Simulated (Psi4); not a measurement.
**HF/3-21G run of SiCl2 (SMILES Cl[Si]Cl)**

What is the energy change on altering one bond length of SiCl2 at HF/3-21G? 

Program for the calculation: Psi4 1.11.

3 further runs of the same task are left out: 3 set aside as unsound or not needed.

**What is known from experiment.**

Dichlorosilylene is a bent triatomic molecule with a singlet ground state, ¹A₁. The properties below are for the gas and are quoted from reference works.

Spectroscopy gives a ground-state Si–Cl bond length r₀ of 2.068 Å and a Cl–Si–Cl angle of 101.5° [4]. The r₀ length includes zero-point motion and should exceed the equilibrium length of a static calculation by a few thousandths of an ångström. The symmetric stretch ν₁ lies at 521.6 cm⁻¹ and the bend ν₂ at 200.6 cm⁻¹ [4].

The origin T₀₀ of the transition from the ground state to the excited ¹B₁ state is at 30013.5 cm⁻¹ [4], about 3.7 eV. In the excited state the bond shortens to 2.032 Å and the angle opens to 123.4° [4]. Because the angle changes by 21.9°, a vertical excitation energy calculated at the ground-state geometry lies above T₀₀; the closer counterpart is the energy difference between the two relaxed states, corrected for their zero-point energies. Laser-induced fluorescence detects the molecule in silicon chloride or chlorine plasmas with excitation at 320 nm [5]. That photon energy is about 0.15 eV above the origin, so the wavelength does not mark the origin itself.

For the standard enthalpy of formation of the gas, one compilation lists −171 ± 3 kJ/mol from mass spectrometry, −167 kJ/mol from tensimetric work and −163 ± 2 kJ/mol from flow, static and equilibrium measurements [1]. Other compiled values are −169 ± 3 kJ/mol at 298 K [3] and −165.64 kJ/mol [2]. These values span 8 kJ/mol, and the stated error ranges of the two extremes do not overlap. They can expose a gross error in a calculated enthalpy but are not a fine test.

Sources

[1] a printed reference work, on structures and heats of formation of silylenes
[2] a printed reference work, on thermochemical and exergy tables of inorganic chemicals
[3] a printed reference work, on enthalpies of formation of free radicals
[4] a printed reference work, on spectroscopy of triatomic heavy carbene analogs
[5] a printed reference work, on laser-induced fluorescence detection of plasma species

The runs below aren't set against these values.

## (1) The molecule

SiCl2: 3 atoms, total charge 0, spin state singlet. As SMILES, `Cl[Si]Cl`. The shape is that of a PBE0-D4/def2-TZVP optimisation.

Bond lengths: Cl1–Si2 2.077 Å, Si2–Cl3 2.077 Å. Angles: Cl1–Si2–Cl3 101.3°.

## (2) A single-point energy at HF/3-21G

Contents of job.dat:

```
memory 1600 mb

molecule geom {
  0 1
  Cl
  Si 1 2.077288
  Cl 2 2.077363 1 101.28796
  symmetry c1
}

set basis 3-21G
set reference rhf
set puream true
set e_convergence 1e-09
set d_convergence 1e-08
set scf_type pk

e_tot, wfn = energy('hf', return_wfn=True)
oeprop(wfn, 'QUADRUPOLE', 'LOWDIN_CHARGES', 'DIPOLE', title='HF')
print_variables()
```

Run with:

```sh
psi4 -i job.dat -o job.out -n 1
```

job.out:

```text
[...]
  Running in c1 symmetry.
[...]
  Nuclear repulsion =  168.862010286718430
[...]
  Multiplicity = 1
[...]
  Nalpha       = 24
  Nbeta        = 24
[...]
    Number of basis functions: 39
[...]
   @RHF iter   1: -1202.02090764490799   -2.81977e-01   4.67454e-03 ADIIS/DIIS
[...]
   @RHF iter  10: -1202.04729741020265   -1.13687e-12   2.05569e-09 DIIS
[...]
    Orbital Energies [Eh]
    ---------------------
    Doubly Occupied:
       1A   -104.121674     2A   -104.121624     3A    -68.424807
       4A    -10.518655     5A    -10.518525     6A     -7.981624
       7A     -7.981483     8A     -7.977939     9A     -7.977922
      10A     -7.977631    11A     -7.977335    12A     -6.230562
      13A     -4.321115    14A     -4.318605    15A     -4.318605
      16A     -1.156043    17A     -1.115801    18A     -0.692451
      19A     -0.551449    20A     -0.531630    21A     -0.519940
      22A     -0.483404    23A     -0.470361    24A     -0.392249
[...]
  @RHF Final Energy: -1202.04729741020265
   => Energetics <=
    Nuclear Repulsion Energy =            168.8620102867184301
    One-Electron Energy =               -2000.4557496691961660
    Two-Electron Energy =                 629.5464419722750335
    Total Energy =                      -1202.0472974102026456
[...]
 Multipole Moments:
 ------------------------------------------------------------------------------------
     Multipole            Electronic (a.u.)      Nuclear  (a.u.)        Total (a.u.)
 ------------------------------------------------------------------------------------
 L = 1.  Multiply by 2.5417464519 to convert [e a0] to [Debye]
 Dipole X            :         -0.2056132           -0.5487153           -0.7543285
 Dipole Y            :         -0.1684403           -0.4499947           -0.6184350
 Dipole Z            :          0.0000000            0.0000000            0.0000000
 Magnitude           :                                                    0.9754349
 L = 2.  Multiply by 1.3450342976 to convert [e a0^2] to [Debye ang]
 Quadrupole XX       :       -195.1703862          162.7203434          -32.4500428
 Quadrupole XY       :        125.8097547         -123.4599272            2.3498275
[...]
```

Wall time 1.4 s (1 thread of Intel Xeon 6975P-C (Granite Rapids), shared host); peak memory 0.18 GiB.

## (3) The distorted shape: energy and gradient at HF/3-21G

Contents of calc.in:

```
memory 1600 MB

molecule {
  Cl
  Si 1 2.077288
  Cl 2 4.5702 1 101.28796
  symmetry c1
  no_reorient
  no_com
}

set {
  puream true
  e_convergence 1e-09
  d_convergence 1e-08
  scf_type pk
}

result, w = gradient('scf/3-21G', return_wfn=True)
oeprop(w, 'DIPOLE', 'LOWDIN_CHARGES', 'MULLIKEN_CHARGES', title='SCF')
print_variables()
```

Run with:

```sh
psi4 calc.in calc.out -n 1
```

calc.out (excerpt; [...] marks lines left out):

```text
[...]
  Running in c1 symmetry.
[...]
  Nuclear repulsion =  116.625659467367711
[...]
  Multiplicity = 1
[...]
  Nalpha       = 24
  Nbeta        = 24
[...]
    Number of basis functions: 39
[...]
   @RHF iter   1: -1201.80978650679140   -6.70147e-01   8.33115e-03 ADIIS/DIIS
[...]
   @RHF iter  16: -1201.90092522831219   -4.32010e-12   1.82601e-09 DIIS
[...]
  @RHF Final Energy: -1201.90092522831219
   => Energetics <=
    Nuclear Repulsion Energy =            116.6256594673677114
    One-Electron Energy =               -1896.2938820674339695
    Two-Electron Energy =                 577.7672973717540117
    Total Energy =                      -1201.9009252283121896
[...]
  -Total Gradient:
     Atom            X                  Y                   Z
    ------   -----------------  -----------------  -----------------
       1       -0.000387538296    -0.016479665067     0.000000000000
       2       -0.020315695428     0.020791676629    -0.000000000000
       3        0.020703233725    -0.004312011546     0.000000000000
[...]
 Multipole Moments:
 ------------------------------------------------------------------------------------
     Multipole            Electronic (a.u.)      Nuclear  (a.u.)        Total (a.u.)
 ------------------------------------------------------------------------------------
 L = 1.  Multiply by 2.5417464519 to convert [e a0] to [Debye]
 Dipole X            :         -4.8577517           -1.2071739           -6.0649256
 Dipole Y            :          1.0823303           -0.3185655            0.7637648
 Dipole Z            :         -0.0000000            0.0000000           -0.0000000
 Magnitude           :                                                    6.1128275
[...]
  Mulliken Charges: (a.u.)
   Center  Symbol    Alpha    Beta     Spin     Total
       1    CL     8.67732  8.67732  0.00000 -0.35463
       2    SI     6.45644  6.45644  0.00000  1.08712
       3    CL     8.86625  8.86625  0.00000 -0.73249
   Total alpha = 24.00000, Total beta = 24.00000, Total charge = -0.00000
  Lowdin Charges: (a.u.)
   Center  Symbol    Alpha    Beta     Spin     Total
       1    CL     8.57610  8.57610  0.00000 -0.15220
       2    SI     6.55620  6.55620  0.00000  0.88760
       3    CL     8.86770  8.86770  0.00000 -0.73540
[...]
```

It took 1.4 s on 1 thread of Intel Xeon 6975P-C (Granite Rapids), shared host; peak memory 0.18 GiB.

## (4) Outcome

Level: HF/3-21G.

| quantity | value |
| --- | --- |
| first shape: total energy | -1202.04730 Eh |
| first shape: dipole moment | 2.48 D |
| first shape: HOMO energy | -10.67 eV |
| first shape: LUMO energy | -0.50 eV |
| first shape: HOMO–LUMO gap | 10.17 eV |
| distorted shape: total energy | -1201.90093 Eh |
| distorted shape: dipole moment | 15.54 D |
| distorted shape: HOMO energy | -7.54 eV |
| distorted shape: LUMO energy | -3.30 eV |
| distorted shape: HOMO–LUMO gap | 4.24 eV |
| distorted shape: largest force on an atom | 1.495 eV/Å |
| energy change with the Si2–Cl3 bond stretched from 2.077 to 4.570 Å | 3.983 eV |

**Reading.** One bond (distorted shape) is far stretched, which a spin-restricted single reference describes badly; a broken-symmetry solution may lie lower. With the Si2–Cl3 bond stretched from 2.077 to 4.570 Å the energy rises by 3.98 eV (92 kcal/mol). The first shape isn't relaxed at this level, so the change isn't measured from a minimum. A restricted reference can't describe the breaking bond well at this length. Mulliken charges (distorted shape) run from -0.73 on Cl3 to +1.09 on Si2; they depend strongly on the basis.
